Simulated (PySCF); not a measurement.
# OF₂: magnetic properties

Aim: compute the magnetic properties of OF₂ (`FOF`).

Computed with PySCF 2.14.0 and routines of our own; the level stands in each step. Atoms count from 0.

**What is known from experiment.**

Oxygen difluoride, F₂O: measured properties of the free molecule

Oxygen difluoride is a bent molecule of C₂ᵥ symmetry, in which two equal single bonds join the fluorine atoms to a central oxygen that keeps two lone pairs. All values here are for the gas and come from reference works.

Microwave spectroscopy gives an equilibrium O–F distance of 1.4053 Å and an equilibrium F–O–F angle of 103.07° [6]. Another compilation lists 1.42 Å [5], an older value that is too long by about 0.015 Å. The angle hardly changes between compilations: 103.1° for the effective r₀ structure [4] and 103.2° [5].

Because the two fluorine atoms lie close to the axis of least inertia, the molecule is a near-prolate asymmetric top. Its rotational constants in the ground vibrational level are A₀ = 1.961 cm⁻¹, B₀ = 0.363 cm⁻¹ and C₀ = 0.306 cm⁻¹ [4].

Although the bonds are polar, the total dipole moment is small, listed as 0.297 D [7] and 0.30 D [8]. A further entry of 0.2 D [5] is old and coarse, and is too low.

The bonds are weak, and the molecule lies slightly above its elements in enthalpy. The formation enthalpy of the ideal gas at 0 K is 6.40 ± 0.38 kcal/mol [3]. The standard enthalpy of formation is given as 24.7 kJ/mol [1], or about 5.9 kcal/mol; an older compiled value at 298.15 K is 5.5 kcal/mol [2], which is somewhat low. The step from 6.40 to 5.9 kcal/mol is about what the heat contents of the molecule and its elements require between 0 K and room temperature. Zero-point energy matters here: it raises the 0 K formation enthalpy by roughly 0.7 kcal/mol over the static reaction energy, which is more than the quoted uncertainty.

Sources

[1] a printed reference work, on thermochemical data of elements and inorganic compounds
[2] a printed reference work, on heats and free energies of formation, inorganic compounds
[3] a printed reference work, on enthalpies of formation of small gas molecules
[4] a printed reference work, on rotational constants and geometry of small molecules
[5] a printed reference work, on dipole moments and bond data of small molecules
[6] a printed reference work, on gas-phase molecular structures of inorganic molecules
[7] a printed reference work, on dielectric and surface properties of inorganic substances
[8] a printed reference work, on bond lengths and dipole moments of small molecules

The runs below aren't set against these values.

## Step 1: The starting structure

3 atoms, charge 0, multiplicity 1; geometry from: GFN2-xTB.

## Step 2: Optimising the geometry at PBE0-D3(BJ)/def2-SVP

What the job is given:

```
{"job": {"xc": "PBE0", "basis": "def2-SVP", "d3": "d3bj", "grid": 1, "kind": "geom"}, "charge": 0, "multiplicity": 1}
F     -1.086058    -0.278933    -0.002455
O      0.001929     0.547288    -0.011547
F      1.095609    -0.270892     0.001448
```

Launch:

```
OMP_NUM_THREADS=1 python excited_run.py task.json out
```

The driver reads the jobs from task.json and runs them one after another.

The log of the run:

```text
step   0  E = -274.16937662  max force = 0.018365
step   1  E = -274.16975610  max force = 0.006028
step   2  E = -274.16979273  max force = 0.001543
step   3  E = -274.16980735  max force = 0.000200
optimisation converged
```

It took 1.3 s on 1 thread of Arm Neoverse V2, shared host; peak memory 0.25 GiB.

Relaxation path:

| step | energy from step 0 (eV) | largest force component (eV/Å) |
| --- | --- | --- |
| 0 | 0.0000 | 0.9444 |
| 1 | -0.0103 | 0.3100 |
| 2 | -0.0113 | 0.0793 |
| 3 | -0.0117 | 0.0103 |

Close pairs (by a distance rule), those that changed most:

| bond | before (Å) | after (Å) | change (Å) |
| --- | --- | --- | --- |
| O1–F2 | 1.366 | 1.380 | +0.014 |
| F0–O1 | 1.366 | 1.379 | +0.013 |

The end geometry stands in the next job.

| at the end point | value |
| --- | --- |
| point group (found at 0.08 Å tolerance) | C2v |
| rotational constants (GHz, main isotopes) | 62.328, 11.247, 9.527 |
| dipole moment (D) | 0.22 |

## Step 3: Magnetic properties: GIAO LC-wPBE/aug-pcSseg-2

What the job is given:

```
{"job": {"kind": "mag", "xc": "LC-wPBE", "basis": "aug-pcSseg-2"}, "charge": 0, "multiplicity": 1}
F     -1.080059    -0.313620     0.005705
O      0.003827     0.539585    -0.003924
F      1.094893    -0.304491     0.009578
```

With the program's defaults for keys left out, this is: GIAO LC-wPBE/aug-pcSseg-2 magnetisability, rotational g tensor and spin-rotation constants, non-relativistic, gas phase.

The log of the run:

```text
coarse grid: 3264 points
cycle   1  E = -274.5673459809  dE =  1.996e-01  |g| = 6.744e-01  |ddm| = 1.206e+00
cycle   2  E = -274.5373164101  dE =  3.003e-02  |g| = 8.622e-01  |ddm| = 4.594e-01
cycle   3  E = -274.6372525988  dE = -9.994e-02  |g| = 1.326e-01  |ddm| = 2.689e-01
cycle   4  E = -274.6394718342  dE = -2.219e-03  |g| = 2.058e-02  |ddm| = 4.500e-02
cycle   5  E = -274.6395447278  dE = -7.289e-05  |g| = 6.268e-03  |ddm| = 9.929e-03
cycle   6  E = -274.6395553522  dE = -1.062e-05  |g| = 1.178e-03  |ddm| = 4.731e-03
cycle   7  E = -274.6395565029  dE = -1.151e-06  |g| = 3.402e-04  |ddm| = 1.791e-03
final grid: 34416 points
cycle   8  E = -274.6332978909  dE = -6.133e-05  |g| = 6.473e-03  |ddm| = 2.696e-02
cycle   9  E = -274.6332910902  dE =  6.801e-06  |g| = 8.824e-03  |ddm| = 5.446e-03
cycle  10  E = -274.6333019030  dE = -1.081e-05  |g| = 7.847e-04  |ddm| = 2.579e-03
cycle  11  E = -274.6333019969  dE = -9.392e-08  |g| = 2.245e-04  |ddm| = 3.951e-04
cycle  12  E = -274.6333020067  dE = -9.793e-09  |g| = 2.843e-05  |ddm| = 1.159e-04
cycle  13  E = -274.6333020070  dE = -3.389e-10  |g| = 7.317e-06  |ddm| = 2.872e-05
converged SCF energy = -274.6333020070

Magnetisability tensor (1e-30 J/T^2)
     -320.07       -0.22       -0.25
       -0.22     -263.80        1.14
       -0.25        1.14     -180.33
isotropic -254.73   principal values    -320.07   -263.81   -180.32
isotropic susceptibility -15.340 1e-6 cm^3/mol

Inertial axes            a          b          c
rot. const./GHz     62.3275    11.2466     9.5274
chi total           -19.275    -15.887    -10.859
chi diamagnetic     -43.110   -116.773   -133.264
chi paramagnetic     23.835    100.886    122.405
quadrupole/D A       -0.073      0.415     -0.342
g nuclear            0.4959     0.4772     0.4800
g electronic        -0.6979    -0.5330    -0.5479
g total             -0.2020    -0.0559    -0.0678

Spin-rotation constants (kHz, H = +C I.J)
atom  isotope        aa         bb         cc
  0    19F       51.137     23.568     49.010
  2    19F       51.125     23.569     49.022
  1    17O*     -42.664     -8.904     -5.710
* in the singly substituted isotopologue
```

Run time: 6 s. Hardware: 1 thread of Arm Neoverse V2, shared host; peak memory 0.43 GiB.

Key values:

| quantity | value |
| --- | --- |
| magnetisability | -255·10⁻³⁰ J/T² |
| molar susceptibility | -15.3·10⁻⁶ cm³/mol |
| rotational g (a, b, c) | -0.2020, -0.0559, -0.0678 |

## Step 4: Magnetic properties: GIAO B3LYP/aug-cc-pCVTZ

What the job is given:

```
{"job": {"kind": "mag", "xc": "B3LYP", "basis": "aug-cc-pCVTZ"}, "charge": 0, "multiplicity": 1}
F     -1.080059    -0.313620     0.005705
O      0.003827     0.539585    -0.003924
F      1.094893    -0.304491     0.009578
```

Method: GIAO B3LYP/aug-cc-pCVTZ magnetisability, rotational g tensor and spin-rotation constants, non-relativistic, gas phase.

The log of the run:

```text
coarse grid: 3264 points
cycle   1  E = -274.7419974562  dE =  3.059e-01  |g| = 5.676e-01  |ddm| = 2.719e+00
cycle   2  E = -274.5921441014  dE =  1.499e-01  |g| = 1.149e+00  |ddm| = 1.305e+00
cycle   3  E = -274.7842312445  dE = -1.921e-01  |g| = 1.441e-01  |ddm| = 1.031e+00
cycle   4  E = -274.7871560795  dE = -2.925e-03  |g| = 2.593e-02  |ddm| = 1.340e-01
cycle   5  E = -274.7872348338  dE = -7.875e-05  |g| = 7.534e-03  |ddm| = 2.552e-02
cycle   6  E = -274.7872432103  dE = -8.377e-06  |g| = 4.932e-04  |ddm| = 9.213e-03
final grid: 34416 points
cycle   7  E = -274.7787833439  dE = -2.167e-05  |g| = 2.425e-03  |ddm| = 2.151e-02
cycle   8  E = -274.7787835378  dE = -1.939e-07  |g| = 1.936e-03  |ddm| = 4.872e-03
cycle   9  E = -274.7787840376  dE = -4.997e-07  |g| = 3.888e-04  |ddm| = 2.489e-03
cycle  10  E = -274.7787840442  dE = -6.678e-09  |g| = 3.358e-04  |ddm| = 5.712e-04
cycle  11  E = -274.7787840608  dE = -1.657e-08  |g| = 4.287e-05  |ddm| = 3.032e-04
cycle  12  E = -274.7787840610  dE = -2.298e-10  |g| = 9.479e-06  |ddm| = 3.186e-05
converged SCF energy = -274.7787840610

Magnetisability tensor (1e-30 J/T^2)
     -314.53       -0.21       -0.26
       -0.21     -259.27        1.22
       -0.26        1.22     -169.43
isotropic -247.74   principal values    -314.53   -259.29   -169.41
isotropic susceptibility -14.919 1e-6 cm^3/mol

Inertial axes            a          b          c
rot. const./GHz     62.3275    11.2466     9.5274
chi total           -18.942    -15.615    -10.202
chi diamagnetic     -43.142   -116.844   -133.322
chi paramagnetic     24.201    101.229    123.120
quadrupole/D A       -0.110      0.443     -0.333
g nuclear            0.4959     0.4772     0.4800
g electronic        -0.7086    -0.5349    -0.5511
g total             -0.2127    -0.0577    -0.0711

Spin-rotation constants (kHz, H = +C I.J)
atom  isotope        aa         bb         cc
  0    19F       54.475     24.840     50.156
  2    19F       54.462     24.839     50.168
  1    17O*     -44.630     -8.996     -6.000
* in the singly substituted isotopologue
```

It took 3.9 s on 1 thread of Arm Neoverse V2, shared host; peak memory 0.53 GiB.

From this job:

| quantity | value |
| --- | --- |
| magnetisability | -248·10⁻³⁰ J/T² |
| molar susceptibility | -14.9·10⁻⁶ cm³/mol |
| rotational g (a, b, c) | -0.2127, -0.0577, -0.0711 |

## Step 5: Magnetic properties: GIAO B3LYP/pcseg-1

What the job is given:

```
{"job": {"kind": "mag", "xc": "B3LYP", "basis": "pcseg-1"}, "charge": 0, "multiplicity": 1}
F     -1.080059    -0.313620     0.005705
O      0.003827     0.539585    -0.003924
F      1.094893    -0.304491     0.009578
```

Method: GIAO B3LYP/pcseg-1 magnetisability, rotational g tensor and spin-rotation constants, non-relativistic, gas phase.

The log of the run:

```text
coarse grid: 3264 points
cycle   1  E = -274.5195190000  dE =  3.044e-01  |g| = 5.267e-01  |ddm| = 1.971e+00
cycle   2  E = -274.3676949859  dE =  1.518e-01  |g| = 1.089e+00  |ddm| = 8.106e-01
cycle   3  E = -274.5642215560  dE = -1.965e-01  |g| = 1.163e-01  |ddm| = 6.159e-01
cycle   4  E = -274.5664055683  dE = -2.184e-03  |g| = 1.919e-02  |ddm| = 7.271e-02
cycle   5  E = -274.5664574941  dE = -5.193e-05  |g| = 5.232e-03  |ddm| = 1.336e-02
cycle   6  E = -274.5664624221  dE = -4.928e-06  |g| = 1.988e-04  |ddm| = 3.676e-03
final grid: 34416 points
cycle   7  E = -274.6024994439  dE = -2.327e-06  |g| = 1.521e-03  |ddm| = 4.210e-03
cycle   8  E = -274.6024995518  dE = -1.079e-07  |g| = 1.275e-03  |ddm| = 1.866e-03
cycle   9  E = -274.6024998203  dE = -2.685e-07  |g| = 3.204e-04  |ddm| = 9.485e-04
cycle  10  E = -274.6024998361  dE = -1.578e-08  |g| = 9.223e-05  |ddm| = 2.116e-04
cycle  11  E = -274.6024998375  dE = -1.397e-09  |g| = 1.343e-05  |ddm| = 5.612e-05
cycle  12  E = -274.6024998375  dE = -9.209e-12  |g| = 1.169e-05  |ddm| = 1.412e-05
converged SCF energy = -274.6024998375

Magnetisability tensor (1e-30 J/T^2)
     -322.42       -0.22       -0.28
       -0.22     -265.49        1.33
       -0.28        1.33     -168.18
isotropic -252.03   principal values    -322.42   -265.51   -168.16
isotropic susceptibility -15.177 1e-6 cm^3/mol

Inertial axes            a          b          c
rot. const./GHz     62.3275    11.2466     9.5274
chi total           -19.417    -15.989    -10.127
chi diamagnetic     -43.024   -116.814   -133.223
chi paramagnetic     23.607    100.825    123.096
quadrupole/D A       -0.171      0.534     -0.363
g nuclear            0.4959     0.4772     0.4800
g electronic        -0.6913    -0.5327    -0.5510
g total             -0.1953    -0.0556    -0.0709

Spin-rotation constants (kHz, H = +C I.J)
atom  isotope        aa         bb         cc
  0    19F       48.540     23.541     47.960
  2    19F       48.528     23.541     47.972
  1    17O*     -42.725     -8.546     -5.894
* in the singly substituted isotopologue
```

Run time: 0.76 s. Hardware: 1 thread of Arm Neoverse V2, shared host; peak memory 0.47 GiB.

Key values:

| quantity | value |
| --- | --- |
| magnetisability | -252·10⁻³⁰ J/T² |
| molar susceptibility | -15.2·10⁻⁶ cm³/mol |
| rotational g (a, b, c) | -0.1953, -0.0556, -0.0709 |

## Step 6: Magnetic properties: GIAO B3LYP/def2-TZVPD

What the job is given:

```
{"job": {"kind": "mag", "xc": "B3LYP", "basis": "def2-TZVPD"}, "charge": 0, "multiplicity": 1}
F     -1.080059    -0.313620     0.005705
O      0.003827     0.539585    -0.003924
F      1.094893    -0.304491     0.009578
```

Method: GIAO B3LYP/def2-TZVPD magnetisability, rotational g tensor and spin-rotation constants, non-relativistic, gas phase.

The log of the run:

```text
coarse grid: 3264 points
cycle   1  E = -274.7371231277  dE =  3.110e-01  |g| = 5.592e-01  |ddm| = 1.426e+00
cycle   2  E = -274.5821192794  dE =  1.550e-01  |g| = 1.156e+00  |ddm| = 6.207e-01
cycle   3  E = -274.7806273010  dE = -1.985e-01  |g| = 1.305e-01  |ddm| = 4.617e-01
cycle   4  E = -274.7831406417  dE = -2.513e-03  |g| = 2.385e-02  |ddm| = 6.356e-02
cycle   5  E = -274.7832108054  dE = -7.016e-05  |g| = 7.094e-03  |ddm| = 1.003e-02
cycle   6  E = -274.7832185777  dE = -7.772e-06  |g| = 4.659e-04  |ddm| = 3.651e-03
final grid: 34416 points
cycle   7  E = -274.7868756740  dE = -9.602e-06  |g| = 1.951e-03  |ddm| = 1.214e-02
cycle   8  E = -274.7868744391  dE =  1.235e-06  |g| = 3.321e-03  |ddm| = 2.184e-03
cycle   9  E = -274.7868761437  dE = -1.705e-06  |g| = 8.230e-04  |ddm| = 1.567e-03
cycle  10  E = -274.7868762337  dE = -8.992e-08  |g| = 1.039e-04  |ddm| = 3.119e-04
cycle  11  E = -274.7868762352  dE = -1.546e-09  |g| = 2.388e-05  |ddm| = 5.412e-05
cycle  12  E = -274.7868762353  dE = -5.770e-11  |g| = 1.288e-05  |ddm| = 1.294e-05
converged SCF energy = -274.7868762353

Magnetisability tensor (1e-30 J/T^2)
     -314.20       -0.21       -0.27
       -0.21     -258.59        1.23
       -0.27        1.23     -168.27
isotropic -247.02   principal values    -314.20   -258.61   -168.25
isotropic susceptibility -14.876 1e-6 cm^3/mol

Inertial axes            a          b          c
rot. const./GHz     62.3275    11.2466     9.5274
chi total           -18.922    -15.574    -10.133
chi diamagnetic     -43.140   -116.829   -133.284
chi paramagnetic     24.218    101.255    123.151
quadrupole/D A       -0.083      0.450     -0.367
g nuclear            0.4959     0.4772     0.4800
g electronic        -0.7091    -0.5350    -0.5512
g total             -0.2132    -0.0578    -0.0712

Spin-rotation constants (kHz, H = +C I.J)
atom  isotope        aa         bb         cc
  0    19F       54.765     24.917     50.328
  2    19F       54.752     24.917     50.341
  1    17O*     -44.595     -8.993     -5.978
* in the singly substituted isotopologue
```

Run time: 2.4 s. Hardware: 1 thread of Arm Neoverse V2, shared host; peak memory 0.47 GiB.

From this job:

| quantity | value |
| --- | --- |
| magnetisability | -247·10⁻³⁰ J/T² |
| molar susceptibility | -14.9·10⁻⁶ cm³/mol |
| rotational g (a, b, c) | -0.2132, -0.0578, -0.0712 |

## Step 7: Magnetic properties: GIAO B3LYP/aug-pcSseg-1

What the job is given:

```
{"job": {"kind": "mag", "xc": "B3LYP", "basis": "aug-pcSseg-1"}, "charge": 0, "multiplicity": 1}
F     -1.080059    -0.313620     0.005705
O      0.003827     0.539585    -0.003924
F      1.094893    -0.304491     0.009578
```

Level: GIAO B3LYP/aug-pcSseg-1 magnetisability, rotational g tensor and spin-rotation constants, non-relativistic, gas phase.

The log of the run:

```text
coarse grid: 3264 points
cycle   1  E = -274.5752905090  dE =  3.023e-01  |g| = 5.229e-01  |ddm| = 1.590e+00
cycle   2  E = -274.4353869129  dE =  1.399e-01  |g| = 1.088e+00  |ddm| = 6.670e-01
cycle   3  E = -274.6156292765  dE = -1.802e-01  |g| = 1.214e-01  |ddm| = 4.872e-01
cycle   4  E = -274.6178167978  dE = -2.188e-03  |g| = 2.351e-02  |ddm| = 6.697e-02
cycle   5  E = -274.6178854490  dE = -6.865e-05  |g| = 6.709e-03  |ddm| = 1.129e-02
cycle   6  E = -274.6178926789  dE = -7.230e-06  |g| = 3.386e-04  |ddm| = 3.807e-03
final grid: 34416 points
cycle   7  E = -274.6544350776  dE = -4.560e-06  |g| = 1.971e-03  |ddm| = 5.756e-03
cycle   8  E = -274.6544351189  dE = -4.133e-08  |g| = 1.844e-03  |ddm| = 2.004e-03
cycle   9  E = -274.6544356019  dE = -4.830e-07  |g| = 6.269e-04  |ddm| = 1.106e-03
cycle  10  E = -274.6544356617  dE = -5.980e-08  |g| = 8.710e-05  |ddm| = 2.840e-04
cycle  11  E = -274.6544356628  dE = -1.050e-09  |g| = 2.175e-05  |ddm| = 4.918e-05
cycle  12  E = -274.6544356628  dE = -3.485e-11  |g| = 1.591e-05  |ddm| = 1.513e-05
converged SCF energy = -274.6544356628

Magnetisability tensor (1e-30 J/T^2)
     -316.06       -0.22       -0.28
       -0.22     -258.46        1.30
       -0.28        1.30     -163.19
isotropic -245.90   principal values    -316.06   -258.48   -163.17
isotropic susceptibility -14.809 1e-6 cm^3/mol

Inertial axes            a          b          c
rot. const./GHz     62.3275    11.2466     9.5274
chi total           -19.034    -15.566     -9.826
chi diamagnetic     -43.407   -117.035   -133.303
chi paramagnetic     24.374    101.469    123.476
quadrupole/D A        0.093      0.521     -0.614
g nuclear            0.4959     0.4772     0.4800
g electronic        -0.7137    -0.5361    -0.5527
g total             -0.2178    -0.0590    -0.0726

Spin-rotation constants (kHz, H = +C I.J)
atom  isotope        aa         bb         cc
  0    19F       55.311     25.708     51.657
  2    19F       55.297     25.707     51.670
  1    17O*     -46.309     -9.264     -6.076
* in the singly substituted isotopologue
```

Run time: 1.4 s. Hardware: 1 thread of Arm Neoverse V2, shared host; peak memory 0.47 GiB.

From this job:

| quantity | value |
| --- | --- |
| magnetisability | -246·10⁻³⁰ J/T² |
| molar susceptibility | -14.8·10⁻⁶ cm³/mol |
| rotational g (a, b, c) | -0.2178, -0.0590, -0.0726 |

## Step 8: Magnetic properties: GIAO B3LYP/cc-pVTZ

What the job is given:

```
{"job": {"kind": "mag", "xc": "B3LYP", "basis": "cc-pVTZ"}, "charge": 0, "multiplicity": 1}
F     -1.080059    -0.313620     0.005705
O      0.003827     0.539585    -0.003924
F      1.094893    -0.304491     0.009578
```

With the program's defaults for keys left out, this is: GIAO B3LYP/cc-pVTZ magnetisability, rotational g tensor and spin-rotation constants, non-relativistic, gas phase.

The log of the run:

```text
coarse grid: 3264 points
cycle   1  E = -274.7294174007  dE =  2.992e-01  |g| = 5.670e-01  |ddm| = 2.778e+00
cycle   2  E = -274.5759015154  dE =  1.535e-01  |g| = 1.162e+00  |ddm| = 1.350e+00
cycle   3  E = -274.7735148049  dE = -1.976e-01  |g| = 1.265e-01  |ddm| = 1.057e+00
cycle   4  E = -274.7758399358  dE = -2.325e-03  |g| = 2.128e-02  |ddm| = 1.230e-01
cycle   5  E = -274.7758950774  dE = -5.514e-05  |g| = 5.866e-03  |ddm| = 1.979e-02
cycle   6  E = -274.7759000838  dE = -5.006e-06  |g| = 4.067e-04  |ddm| = 7.388e-03
final grid: 34416 points
cycle   7  E = -274.7676717562  dE = -9.170e-06  |g| = 2.216e-03  |ddm| = 1.132e-02
cycle   8  E = -274.7676719381  dE = -1.819e-07  |g| = 1.739e-03  |ddm| = 4.602e-03
cycle   9  E = -274.7676723226  dE = -3.845e-07  |g| = 5.693e-04  |ddm| = 2.394e-03
cycle  10  E = -274.7676723650  dE = -4.239e-08  |g| = 2.218e-04  |ddm| = 6.432e-04
cycle  11  E = -274.7676723722  dE = -7.145e-09  |g| = 2.463e-05  |ddm| = 2.051e-04
cycle  12  E = -274.7676723722  dE = -7.634e-11  |g| = 6.787e-06  |ddm| = 2.029e-05
converged SCF energy = -274.7676723722

Magnetisability tensor (1e-30 J/T^2)
     -316.75       -0.21       -0.27
       -0.21     -261.03        1.27
       -0.27        1.27     -167.94
isotropic -248.57   principal values    -316.75   -261.05   -167.92
isotropic susceptibility -14.970 1e-6 cm^3/mol

Inertial axes            a          b          c
rot. const./GHz     62.3275    11.2466     9.5274
chi total           -19.075    -15.721    -10.113
chi diamagnetic     -42.655   -116.372   -132.821
chi paramagnetic     23.580    100.651    122.708
quadrupole/D A       -0.110      0.469     -0.359
g nuclear            0.4959     0.4772     0.4800
g electronic        -0.6905    -0.5318    -0.5492
g total             -0.1946    -0.0546    -0.0692

Spin-rotation constants (kHz, H = +C I.J)
atom  isotope        aa         bb         cc
  0    19F       50.468     23.643     48.402
  2    19F       50.456     23.643     48.414
  1    17O*     -42.949     -8.749     -5.879
* in the singly substituted isotopologue
```

It took 1.6 s on 1 thread of Arm Neoverse V2, shared host; peak memory 0.47 GiB.

In short:

| quantity | value |
| --- | --- |
| magnetisability | -249·10⁻³⁰ J/T² |
| molar susceptibility | -15.0·10⁻⁶ cm³/mol |
| rotational g (a, b, c) | -0.1946, -0.0546, -0.0692 |

## Step 9: The levels compared

| level | ξ (10⁻³⁰ J/T²) | g(a) | g(b) | gap (eV) | functions | time |
| --- | --- | --- | --- | --- | --- | --- |
| GIAO LC-wPBE/aug-pcSseg-2 | -255 | -0.2020 | -0.0559 | 13.09 | 156 | 6 s |
| GIAO B3LYP/aug-cc-pCVTZ | -248 | -0.2127 | -0.0577 | 6.90 | 177 | 3.9 s |
| GIAO B3LYP/pcseg-1 | -252 | -0.1953 | -0.0556 | 6.90 | 42 | 0.76 s |
| GIAO B3LYP/def2-TZVPD | -247 | -0.2132 | -0.0578 | 6.89 | 120 | 2.4 s |
| GIAO B3LYP/aug-pcSseg-1 | -246 | -0.2178 | -0.0590 | 6.80 | 78 | 1.4 s |
| GIAO B3LYP/cc-pVTZ | -249 | -0.1946 | -0.0546 | 7.00 | 90 | 1.6 s |

## Step 10: Outcome

| quantity | value |
| --- | --- |
| point group | C2v |
| rotational constants (main isotopes) | 62.33, 11.25, 9.53 GHz |
| magnetisability (step 3, GIAO LC-wPBE/aug-pcSseg-2) | -255·10⁻³⁰ J/T² |
| molar susceptibility (step 3, GIAO LC-wPBE/aug-pcSseg-2) | -15.3·10⁻⁶ cm³/mol |
| rotational g (a, b, c) (step 3, GIAO LC-wPBE/aug-pcSseg-2) | -0.2020, -0.0559, -0.0678 |
| magnetisability over the levels | -255 to -246·10⁻³⁰ J/T² |

In words: Over 3 steps the energy fell by 0.012 eV; of the close pairs, O1–F2 changed most, 1.366 to 1.380 Å. No frequency check was run at this level, so the end point may be a saddle. The magnetisability spreads by 3.5 % over 6 levels, from GIAO LC-wPBE/aug-pcSseg-2 (6 s) to GIAO B3LYP/aug-pcSseg-1 (1.4 s); the runs took 0.76 s to 6 s. Vibrational averaging and real surroundings are missing from these values.
